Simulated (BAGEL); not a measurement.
# PF3 (phosphorus trifluoride): HF/STO-3G (density fitting with qzvpp-jkfit)

What is the vertical electron affinity of PF3 (phosphorus trifluoride) at HF/STO-3G (density fitting with qzvpp-jkfit)? 

The calculation is run with BAGEL 1.2.2.

5 further runs of the same task are left out: 2 that didn't finish, 3 set aside as unsound or not needed.

**Experimental background.**

These values describe the free PF₃ molecule in the gas phase, a pyramidal symmetric top, and all come from reference works. The rotational constant for the axes perpendicular to the symmetry axis (A = B) is 7819.9 MHz, compiled from rotational spectroscopy [5]. Another compilation gives 0.260847 cm⁻¹ [4], which on conversion agrees to about 0.1 MHz.

All four fundamentals appear in two compilations each. The symmetric stretch ν₁ (A₁) is put at 893.2 cm⁻¹ [2] and 892 cm⁻¹ [3], and the symmetric bend ν₂ (A₁) at 486.5 cm⁻¹ [2] and 487 cm⁻¹ [3]. The degenerate stretch ν₃ (E) is put at 858.4 cm⁻¹ [2] and 860 cm⁻¹ [1], and the degenerate bend ν₄ (E) at 345.6 cm⁻¹ [2] and 344 cm⁻¹ [1]. Within each pair the difference is below 2 cm⁻¹. Because these are observed fundamentals, harmonic wavenumbers calculated for the static molecule should lie higher, by roughly 10 cm⁻¹ for the stretches.

The dipole moment is given as 1.03 D [9] and 1.0 D [7]. For the geometry, one work gives a P–F length of 157 pm and an F–P–F angle of 97.7° [6]. Another gives a length of 1.56 Å, from gas electron diffraction or microwave work [8].

The first ionisation energy is 12.30 eV [13]. This matches the vertical energy usually reported for PF₃; the adiabatic energy is lower. The electron affinity is given as −1 eV [13], the negative sign meaning that the anion lies above the neutral molecule and a free electron.

The enthalpy of formation is less settled. The standard value for the gas is given as −958.4 kJ/mol [10], whereas other compilations have about −919 kJ/mol. A value of −944.8 kJ/mol, derived from the reaction of CaF₂ with PCl₃ [12], is 13.6 kJ/mol less negative than the first. An older value for the ideal gas, formed from the elements at 0 K, is −224.0 ± 0.9 kcal/mol [11]. Any comparison must use the same reference form of phosphorus, since red phosphorus lies below white by roughly 18 kJ/mol per mole of atoms.

Three geometric values are doubtful. A P–F length of 1.54 Å [7] is an old value and is short against the usual 1.57 Å. The accompanying F–P–F angle of 104° [7] is also old and is clearly too wide, the usual angle being about 97.8°. An angle of 96.9°, from gas electron diffraction or microwave work [8], is much closer but still slightly low, and later gas-phase work favours the larger angle.

Sources

[1] a printed reference work, on vibrational frequencies and rotational constants of small molecules
[2] a printed reference work, on vibrational frequencies of pyramidal inorganic molecules and ions
[3] a printed reference work, on rotational constants, vibrational frequencies and rotation barriers of molecules
[4] a printed reference work, on rotational constants and geometries of four-atomic molecules
[5] a printed reference work, on rotational energy levels of symmetric rotor molecules
[6] a printed reference work, on bonding and geometry of period 3 fluorides
[7] a printed reference work, on dipole moments and bond data of small molecules
[8] a printed reference work, on shapes of AB3 molecules and bond angles
[9] a printed reference work, on dielectric and dipole properties of inorganic substances
[10] a printed reference work, on standard thermodynamic properties of inorganic substances
[11] a printed reference work, on enthalpies of formation of small gas molecules
[12] a printed reference work, on thermochemistry and electrode potentials of phosphorus compounds
[13] a printed reference work, on absolute electronegativity and hardness of atoms and ligands

This is context; the session makes no direct comparison.

## (1) Starting point

PF3: 4 atoms, total charge 0, spin state singlet. SMILES: `FP(F)F`. Geometry: relaxed at PBE0-D4/def2-TZVP.

Bond lengths: F1–P2 1.572 Å, P2–F3 1.572 Å, P2–F4 1.572 Å. Angles: F1–P2–F3 97.6°, F1–P2–F4 97.6°, F3–P2–F4 97.6°.

## (2) A single-point energy at HF/STO-3G (density fitting with qzvpp-jkfit)

The input, input.json:

```json
{ "bagel": [

{
  "title": "molecule",
  "basis": "sto-3g",
  "df_basis": "qzvpp-jkfit",
  "angstrom": true,
  "geometry": [
    { "atom": "F", "xyz": [       0.834400,      -0.663200,       0.874500 ] },
    { "atom": "P", "xyz": [      -0.297500,       0.314600,       0.392300 ] },
    { "atom": "F", "xyz": [      -1.061900,      -0.696500,      -0.536900 ] },
    { "atom": "F", "xyz": [       0.525000,       1.045200,      -0.730000 ] }
  ]
},

{ "title": "hf" },

{ "title": "print", "file": "orbitals.molden", "orbitals": true }

]}
```

Command:

```
$ BAGEL_NUM_THREADS=1 BAGEL input.json > input.out
```

Log:

```text
* using 1 threads per process

  ===============================================================
  ===============================================================

  *** Geometry ***

  { "atom" : "F", "xyz" : [      1.576787,     -1.253266,      1.652565 ] },
  { "atom" : "P", "xyz" : [     -0.562194,      0.594508,      0.741340 ] },
  { "atom" : "F", "xyz" : [     -2.006700,     -1.316194,     -1.014594 ] },
  { "atom" : "F", "xyz" : [      0.992106,      1.975142,     -1.379500 ] },

  Number of auxiliary basis functions:      359

  Since a DF basis is specified, we compute 2- and 3-index integrals:
    o Being stored without compression. Storage requirement is 0.002 GB

  Number of basis functions:       24
  Number of electrons      :       42

    * METHOD: MOLECULE                             0.07

  *** RHF ***

  === Nuclear Repulsion ===
   190.7620925007

      * DIIS with orbital gradients will be used.

  === RHF iteration (sto-3g) ===
      0       -630.90924415          0.02144648           0.01
      1       -631.01630271          0.00397695           0.01
      2       -631.02027328          0.00123043           0.01
      3       -631.02107107          0.00015727           0.01
      4       -631.02108251          0.00001756           0.01
      5       -631.02108259          0.00000203           0.01
      6       -631.02108259          0.00000042           0.01
      7       -631.02108259          0.00000004           0.01
      8       -631.02108259          0.00000002           0.01
      9       -631.02108259          0.00000000           0.01
    * SCF iteration converged.

    * Permanent dipole moment:
           (    0.251717,    -0.266217,    -0.332025) a.u.

    * METHOD: HF                                   0.13

    * METHOD: PRINT                                0.00

  ===============================================================
```

It took 0.38 s on 1 thread of Arm Neoverse V2, shared host.

## (3) The doublet anion, same level

The input, hf.json:

```json
{ "bagel": [

{
  "title": "molecule",
  "basis": "sto-3g",
  "df_basis": "qzvpp-jkfit",
  "angstrom": true,
  "geometry": [
    { "atom": "F", "xyz": [    0.834400,   -0.663200,    0.874500 ] },
    { "atom": "P", "xyz": [   -0.297500,    0.314600,    0.392300 ] },
    { "atom": "F", "xyz": [   -1.061900,   -0.696500,   -0.536900 ] },
    { "atom": "F", "xyz": [    0.525000,    1.045200,   -0.730000 ] }
  ]
},
{
  "title": "uhf",
  "charge": -1,
  "nopen": 1
},
{
  "title": "print",
  "file": "orbitals.molden",
  "orbitals": true
}

]}
```

Command:

```
$ BAGEL_NUM_THREADS=1 BAGEL hf.json > hf.out
```

Log:

```text
* using 1 threads per process

  ===============================================================
  ===============================================================

  *** Geometry ***

  { "atom" : "F", "xyz" : [      1.576787,     -1.253266,      1.652565 ] },
  { "atom" : "P", "xyz" : [     -0.562194,      0.594508,      0.741340 ] },
  { "atom" : "F", "xyz" : [     -2.006700,     -1.316194,     -1.014594 ] },
  { "atom" : "F", "xyz" : [      0.992106,      1.975142,     -1.379500 ] },

  Number of auxiliary basis functions:      359

  Since a DF basis is specified, we compute 2- and 3-index integrals:
    o Being stored without compression. Storage requirement is 0.002 GB

  Number of basis functions:       24
  Number of electrons      :       42

    * METHOD: MOLECULE                             0.07

  *** Open-shell HF ***

  === Nuclear Repulsion ===
   190.7620925007

      * DIIS with orbital gradients will be used.

  === UHF iteration (sto-3g) ===
      0       -630.54285697          0.02772718           0.02
      1       -630.59472078          0.00386552           0.02
      2       -630.59712271          0.00146658           0.02
      3       -630.59783428          0.00043586           0.02
      4       -630.59795938          0.00021141           0.02
      5       -630.59801113          0.00009435           0.02
      6       -630.59802611          0.00005468           0.02
      7       -630.59803381          0.00002797           0.02
      8       -630.59803557          0.00002598           0.02
      9       -630.59803617          0.00002603           0.02
     10       -630.59803587          0.00002603           0.02
     11       -630.59804430          0.00002552           0.02
     12       -630.59806722          0.00002449           0.02
     13       -630.59806645          0.00002314           0.02
     14       -630.59811767          0.00018325           0.02
     15       -630.59811672          0.00008654           0.02
     16       -630.59811539          0.00006275           0.02
     17       -630.59810126          0.00002605           0.02
     18       -630.59812071          0.00003863           0.02
     19       -630.59812125          0.00001366           0.02
     20       -630.59812590          0.00003229           0.02
     21       -630.59812567          0.00000365           0.02
     22       -630.59812623          0.00000559           0.02
     23       -630.59812627          0.00000394           0.02
     24       -630.59812642          0.00000593           0.02
     25       -630.59812643          0.00000039           0.02
     26       -630.59812643          0.00000012           0.02
     27       -630.59812644          0.00000006           0.02
     28       -630.59812644          0.00000003           0.02
     29       -630.59812644          0.00000001           0.02
     30       -630.59812644          0.00000001           0.02
    * SCF iteration converged.

    * S^2 (UHF) is 0.7631

    * Permanent dipole moment:
           (   -0.051632,    -0.012081,    -0.002996) a.u.

    * METHOD: UHF                                  0.67

    * METHOD: PRINT                                0.00

  ===============================================================
```

It took 0.91 s on 1 thread of Arm Neoverse V2, shared host.

## (4) Summary of results

Level: HF/STO-3G (density fitting with qzvpp-jkfit).

| quantity | value |
| --- | --- |
| singlet PF3: total energy | -631.02108 Eh |
| singlet PF3: dipole moment | 1.26 D |
| singlet PF3: HOMO energy | -8.34 eV |
| singlet PF3: LUMO energy | 11.85 eV |
| singlet PF3: HOMO–LUMO gap | 20.19 eV |
| doublet anion: total energy | -630.59813 Eh |
| doublet anion: ⟨S²⟩ | 0.763 |
| vertical electron affinity (to the doublet anion) | -11.509 eV |

What this shows: The anion lies 11.51 eV (265 kcal/mol) above the neutral: the electron isn't bound at this level, and such a value depends on the basis. Without diffuse functions anions come out too high. Hartree–Fock misses the correlation that binds many anions. In a minimal basis such a difference can be off by several eV, whatever the method.
